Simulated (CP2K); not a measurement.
**One shape, several levels: SiHCl3 (trichlorosilane)**

We compute a comparison of 3 runs (AM1, PM3, PM6) of SiHCl3 (trichlorosilane). 

The results are computed with CP2K 2026.2.

7 further runs of the same task are left out: 5 that didn't finish, 2 set aside as unsound or not needed.

**Experimental background.**

Q: What are the ionisation energies?
A: Photoelectron spectroscopy gives compiled vertical values of 11.94 eV for the a₂ chlorine lone pair and 14.75 eV for the e Si–Cl σ orbital [1].

Q: What is known of the structure and charge distribution?
A: Reference works give an Si–Cl bond length of 2.02 Å, an old value [5], and a total dipole moment of 0.86 D [2].

Q: Where do the Si–H vibrations lie?
A: Older compiled values put the stretch at 2256 cm⁻¹ and the doubly degenerate bend at 802 cm⁻¹ [6]. Later gas-phase values for the bend are about 10 cm⁻¹ higher. The stretch is tabulated as ω_e but is an observed fundamental; anharmonicity places the harmonic wavenumber roughly 70–80 cm⁻¹ above it.

Q: How strong is the Si–H bond?
A: An older compiled dissociation energy is 91.3 kcal/mol at 298 K [4]; later determinations are higher. Zero-point energy, partly offset by the thermal terms, makes the purely electronic dissociation energy larger than the 298 K value by roughly 4 kcal/mol.

Q: How readily do radicals abstract the hydrogen?
A: Arrhenius fits to gas kinetics give compiled activation energies of 4.3 kcal/mol for CH₃, forming CH₄ and SiCl₃, and 6.0 kcal/mol for CF₃, forming CHF₃ and SiCl₃ [3]. These are temperature coefficients of the rate, not classical barrier heights.

Sources

[1] a printed reference work, on photoelectron ionization energies of small inorganic molecules
[2] a printed reference work, on dielectric and dipole properties of inorganic substances
[3] a printed reference work, on gas-phase hydrogen abstraction by radicals from silanes
[4] a printed reference work, on bond dissociation energies of polyatomic molecules
[5] a printed reference work, on covalent bond distances in inorganic molecules
[6] a printed reference work, on molecular constants of gaseous chlorine compounds

The runs below aren't set against these values.

## 1. The molecule

SiHCl3 has 5 atoms, charge 0, and is taken as a singlet. SMILES: `Cl[SiH](Cl)Cl`. The Si2–Cl3 distance was set to 3.653 Å, away from the relaxed value. At this shape a bond of the SMILES string is far longer than usual.

Bond lengths: Cl1–Si2 2.030 Å, Si2–Cl4 2.030 Å, Si2–H5 1.469 Å. Angles: Cl1–Si2–Cl4 109.5°, Cl1–Si2–H5 109.5°, Cl4–Si2–H5 109.4°. A long bond or contact: Si2–Cl3 3.653 Å.

## 2. A single-point energy at AM1 (run 1)

molecule.xyz reads:

```xyz
5

Cl     1.611732    -2.128501     1.345252
Si    -0.160498    -1.569761     0.528812
Cl     0.017700     1.933700    -0.491290
Cl    -0.555218    -2.727591    -1.090818
H     -1.230508    -1.736131     1.521522
```

gas.inp reads:

```
&GLOBAL
  PROJECT_NAME gas
  RUN_TYPE ENERGY
  PRINT_LEVEL MEDIUM
&END
&FORCE_EVAL
  METHOD QS
  &DFT
    &QS
      METHOD AM1
      EPS_DEFAULT 1.0E-10
      &SE
        &COULOMB
          CUTOFF [angstrom] 50
          RC_RANGE [angstrom] 0
        &END
        &EXCHANGE
          CUTOFF [angstrom] 50
          RC_RANGE [angstrom] 0
        &END
      &END
    &END
    &POISSON
      PERIODIC NONE
      POISSON_SOLVER ANALYTIC
    &END
    ! self-consistent field
    &SCF
      SCF_GUESS ATOMIC
      EPS_SCF 1.0E-07
      MAX_SCF 80
      ADDED_MOS 4
      &DIAGONALIZATION
        ALGORITHM STANDARD
      &END
      &MIXING
        METHOD DIRECT_P_MIXING
        ALPHA 0.4
      &END
    &END
    &PRINT
      &MOMENTS
        PERIODIC F
        REFERENCE COM
        MAX_MOMENT 1
      &END
      &MO ON
        ENERGIES T
        OCCUPATION_NUMBERS T
        NDIGITS 6
        &EACH
          QS_SCF 0
        &END
        ADD_LAST NUMERIC
      &END
      &HIRSHFELD OFF
      &END
    &END
  &END
  &SUBSYS
    ! vacuum box
    &CELL
      ABC 12.8 14.7 12.6
      PERIODIC NONE
    &END
    &TOPOLOGY
      COORD_FILE_NAME molecule.xyz
      COORD_FILE_FORMAT XYZ
      &CENTER_COORDINATES
      &END
    &END
  &END
&END
```

The run is started by

```
OMP_NUM_THREADS=1 cp2k.psmp -i gas.inp > gas.out 2>&1
```

The program printed:

```text
CP2K| version string:                                       CP2K version 2026.2
[...]
 GLOBAL| Method name                                                        CP2K
[...]
 GLOBAL| Run type                                                         ENERGY
[...]
                             - Atoms:                                          5
[...]
                             - Spherical basis functions:                     17
[...]
 Number of electrons:                                                         26
[...]
     1 P_Mix/Diag. 0.40E+00    0.0     0.82255037       -42.5263819384 -4.25E+01
[...]
    26 DIIS/Diag.  0.53E-07    0.0     0.00000009       -44.7818856047 -8.53E-14
  *** SCF run converged in    26 steps ***
  Core-core repulsion energy [eV]:                           1069.29026554384154
  Core Hamiltonian energy [eV]:                             -2014.34432631647678
  Two-electron integral energy [eV]:                         -547.04603647510146
  Electronic energy [eV]:                                   -2287.86734455402757
  Total energy [eV]:                                        -1218.57707901018580
  Atomic reference energy [eV]:                              1217.72442911307667
  Heat of formation [kcal/mol]:                               -19.66257529401211
[...]
 SE_DIPOLE| Moment [Debye]          0.91192569       6.29849408      -2.36016629
 SE_DIPOLE| Derivative [a.u.]       0.00000000       0.00000000       0.00000000
 ENERGY| Total FORCE_EVAL ( QS ) energy [hartree]            -44.781885604711078
[...]
```

Run time: 0.22 s. Hardware: 1 thread of Arm Neoverse V2, shared host.

## 3. The energy at PM3 (run 2)

molecule.xyz is that of step 2.

mol.inp reads:

```
&GLOBAL
    PROJECT_NAME mol
    RUN_TYPE ENERGY
    PRINT_LEVEL MEDIUM
&END GLOBAL

&FORCE_EVAL
    METHOD Quickstep
    &DFT
        &QS
            METHOD PM3
            EPS_DEFAULT 1.0E-10
            &SE
                &COULOMB
                    CUTOFF [angstrom] 50
                    RC_RANGE [angstrom] 0
                &END COULOMB
                &EXCHANGE
                    CUTOFF [angstrom] 50
                    RC_RANGE [angstrom] 0
                &END EXCHANGE
            &END SE
        &END QS
        ! cluster boundary conditions
        &POISSON
            PERIODIC NONE
            POISSON_SOLVER ANALYTIC
        &END POISSON
        ! self-consistent field
        &SCF
            SCF_GUESS ATOMIC
            EPS_SCF 1.0E-07
            MAX_SCF 50
            &OT
                MINIMIZER DIIS
                PRECONDITIONER FULL_ALL
            &END OT
            &OUTER_SCF
                EPS_SCF 1.0E-07
                MAX_SCF 10
            &END OUTER_SCF
        &END SCF
        &PRINT
            &MOMENTS
                PERIODIC F
                REFERENCE COM
                MAX_MOMENT 1
            &END MOMENTS
            &MO_CUBES
                NLUMO 1
                NHOMO -1
                WRITE_CUBE F
            &END MO_CUBES
            &HIRSHFELD OFF
            &END HIRSHFELD
        &END PRINT
    &END DFT
    &SUBSYS
        &CELL
            ABC 12.8 14.7 12.6
            PERIODIC NONE
        &END CELL
        &TOPOLOGY
            COORD_FILE_NAME molecule.xyz
            COORD_FILE_FORMAT XYZ
            &CENTER_COORDINATES
            &END CENTER_COORDINATES
        &END TOPOLOGY
    &END SUBSYS
&END FORCE_EVAL
```

The run is started by

```
OMP_NUM_THREADS=1 cp2k.psmp -i mol.inp > mol.out 2>&1
```

The program printed:

```text
CP2K| version string:                                       CP2K version 2026.2
[...]
 GLOBAL| Method name                                                        CP2K
[...]
 GLOBAL| Run type                                                         ENERGY
[...]
                             - Atoms:                                          5
[...]
                             - Spherical basis functions:                     17
[...]
 Number of electrons:                                                         26
[...]
     1 OT DIIS     0.15E+00    0.0     0.32493916       -35.5267747885 -3.55E+01
[...]
     4 OT DIIS     0.15E+00    0.0     0.00000010       -38.1427949292 -3.62E-12
  *** SCF run converged in     4 steps ***
  Core-core repulsion energy [eV]:                           1009.73903620643546
  Core Hamiltonian energy [eV]:                             -1568.32942442929721
  Two-electron integral energy [eV]:                         -958.65569191611235
  Electronic energy [eV]:                                   -2047.65727038735349
  Total energy [eV]:                                        -1037.91823418091781
  Atomic reference energy [eV]:                              1037.17734611307606
  Heat of formation [kcal/mol]:                               -17.08528608020988
[...]
 SE_DIPOLE| Moment [Debye]          1.29414767       6.69073632      -2.79662873
 SE_DIPOLE| Derivative [a.u.]       0.00000000       0.00000000       0.00000000
 *** WARNING in qs_scf_post_se.F:140 :: Printing of MO cube files not ***
 *** implemented for Semi-Empirical method.                           ***
 ENERGY| Total FORCE_EVAL ( QS ) energy [hartree]            -38.142794929220123
[...]
```

It took 0.5 s on 1 thread of Arm Neoverse V2, shared host.

## 4. The energy at PM6 (run 3)

gas.inp reads:

```
&GLOBAL
  PROJECT_NAME gas
  RUN_TYPE ENERGY
  PRINT_LEVEL MEDIUM
&END GLOBAL

&FORCE_EVAL
  METHOD QUICKSTEP
  &DFT
    # Quickstep
    &QS
      METHOD PM6
      EPS_DEFAULT 1.0E-10
      &SE
        &COULOMB
          CUTOFF [angstrom] 50
          RC_RANGE [angstrom] 0
        &END COULOMB
        &EXCHANGE
          CUTOFF [angstrom] 50
          RC_RANGE [angstrom] 0
        &END EXCHANGE
      &END SE
    &END QS
    &POISSON
      PERIODIC NONE
      POISSON_SOLVER ANALYTIC
    &END POISSON
    &SCF
      SCF_GUESS ATOMIC
      EPS_SCF 1.0E-07
      MAX_SCF 150
      &DIAGONALIZATION
        ALGORITHM STANDARD
      &END DIAGONALIZATION
      &MIXING
        METHOD DIRECT_P_MIXING
        ALPHA 0.4
      &END MIXING
    &END SCF
    &PRINT
      &MOMENTS
        PERIODIC F
        REFERENCE COM
        MAX_MOMENT 1
      &END MOMENTS
      &MO ON
        ENERGIES T
        OCCUPATION_NUMBERS T
        NDIGITS 6
        &EACH
          QS_SCF 0
        &END EACH
        ADD_LAST NUMERIC
      &END MO
      &HIRSHFELD OFF
      &END HIRSHFELD
    &END PRINT
  &END DFT
  &SUBSYS
    # box in angstrom
    &CELL
      ABC 10.8 12.7 10.6
      PERIODIC NONE
    &END CELL
    &COORD
      Cl     1.611732    -2.128501     1.345252
      Si    -0.160498    -1.569761     0.528812
      Cl     0.017700     1.933700    -0.491290
      Cl    -0.555218    -2.727591    -1.090818
      H     -1.230508    -1.736131     1.521522
    &END COORD
    &TOPOLOGY
      &CENTER_COORDINATES
      &END CENTER_COORDINATES
    &END TOPOLOGY
  &END SUBSYS
&END FORCE_EVAL
```

The run is started by

```
OMP_NUM_THREADS=1 cp2k.psmp -i gas.inp -o gas.out
```

The program printed:

```text
CP2K| version string:                                       CP2K version 2026.2
[...]
 GLOBAL| Method name                                                        CP2K
[...]
 GLOBAL| Run type                                                         ENERGY
[...]
                             - Atoms:                                          5
[...]
                             - Spherical basis functions:                     37
[...]
 Number of electrons:                                                         26
[...]
     1 P_Mix/Diag. 0.40E+00    0.0     0.78873530       -29.0452184639 -2.90E+01
[...]
    25 DIIS/Diag.  0.33E-07    0.0     0.00000004       -31.2361912974 -6.04E-14
  *** SCF run converged in    25 steps ***
  Core-core repulsion energy [eV]:                            987.01349534524320
  Core Hamiltonian energy [eV]:                             -1352.74056511914000
  Two-electron integral energy [eV]:                         -968.50584367257716
  Electronic energy [eV]:                                   -1836.99348695542858
  Total energy [eV]:                                         -849.97999161018549
  Atomic reference energy [eV]:                               849.13432061307640
  Heat of formation [kcal/mol]:                               -19.50163802399377
[...]
 SE_DIPOLE| Moment [Debye]          0.97735956      10.67607052      -3.49493783
 SE_DIPOLE| Derivative [a.u.]       0.00000000       0.00000000       0.00000000
 ENERGY| Total FORCE_EVAL ( QS ) energy [hartree]            -31.236191297393049
[...]
```

Wall time 0.24 s (1 thread of Arm Neoverse V2, shared host).

## 5. Overview of the runs

| run | level | iteration cap | solver | energy (Eh) | dipole moment (D) | HOMO energy (eV) | heat of formation (kcal/mol) | wall time |
| --- | --- | --- | --- | --- | --- | --- | --- | --- |
| 1 | AM1 | 80 | DIAG | -44.781886 | 6.79 | -9.53 | -19.7 | 0.22 s |
| 2 | PM3 | 50 | OT | -38.142795 | 7.37 | – | -17.1 | 0.5 s |
| 3 | PM6 | 150 | DIAG | -31.236191 | 11.28 | -8.75 | -19.5 | 0.24 s |

## 6. Results

| quantity | value |
| --- | --- |
| run 3: total energy | -31.23619 Eh |
| run 3: dipole moment | 11.28 D |
| run 3: HOMO energy | -8.75 eV |
| run 3: heat of formation | -19.5 kcal/mol |

The dipole moment (its size) runs from 6.79 D (AM1) to 11.28 D (PM6). In runs 1, 2, 3 a closed-shell determinant meets a far-stretched bond, which it describes badly. Force-field and semi-empirical energies have zeros of their own, so their totals don't compare. All runs together took 0.96 s, the longest 0.5 s.
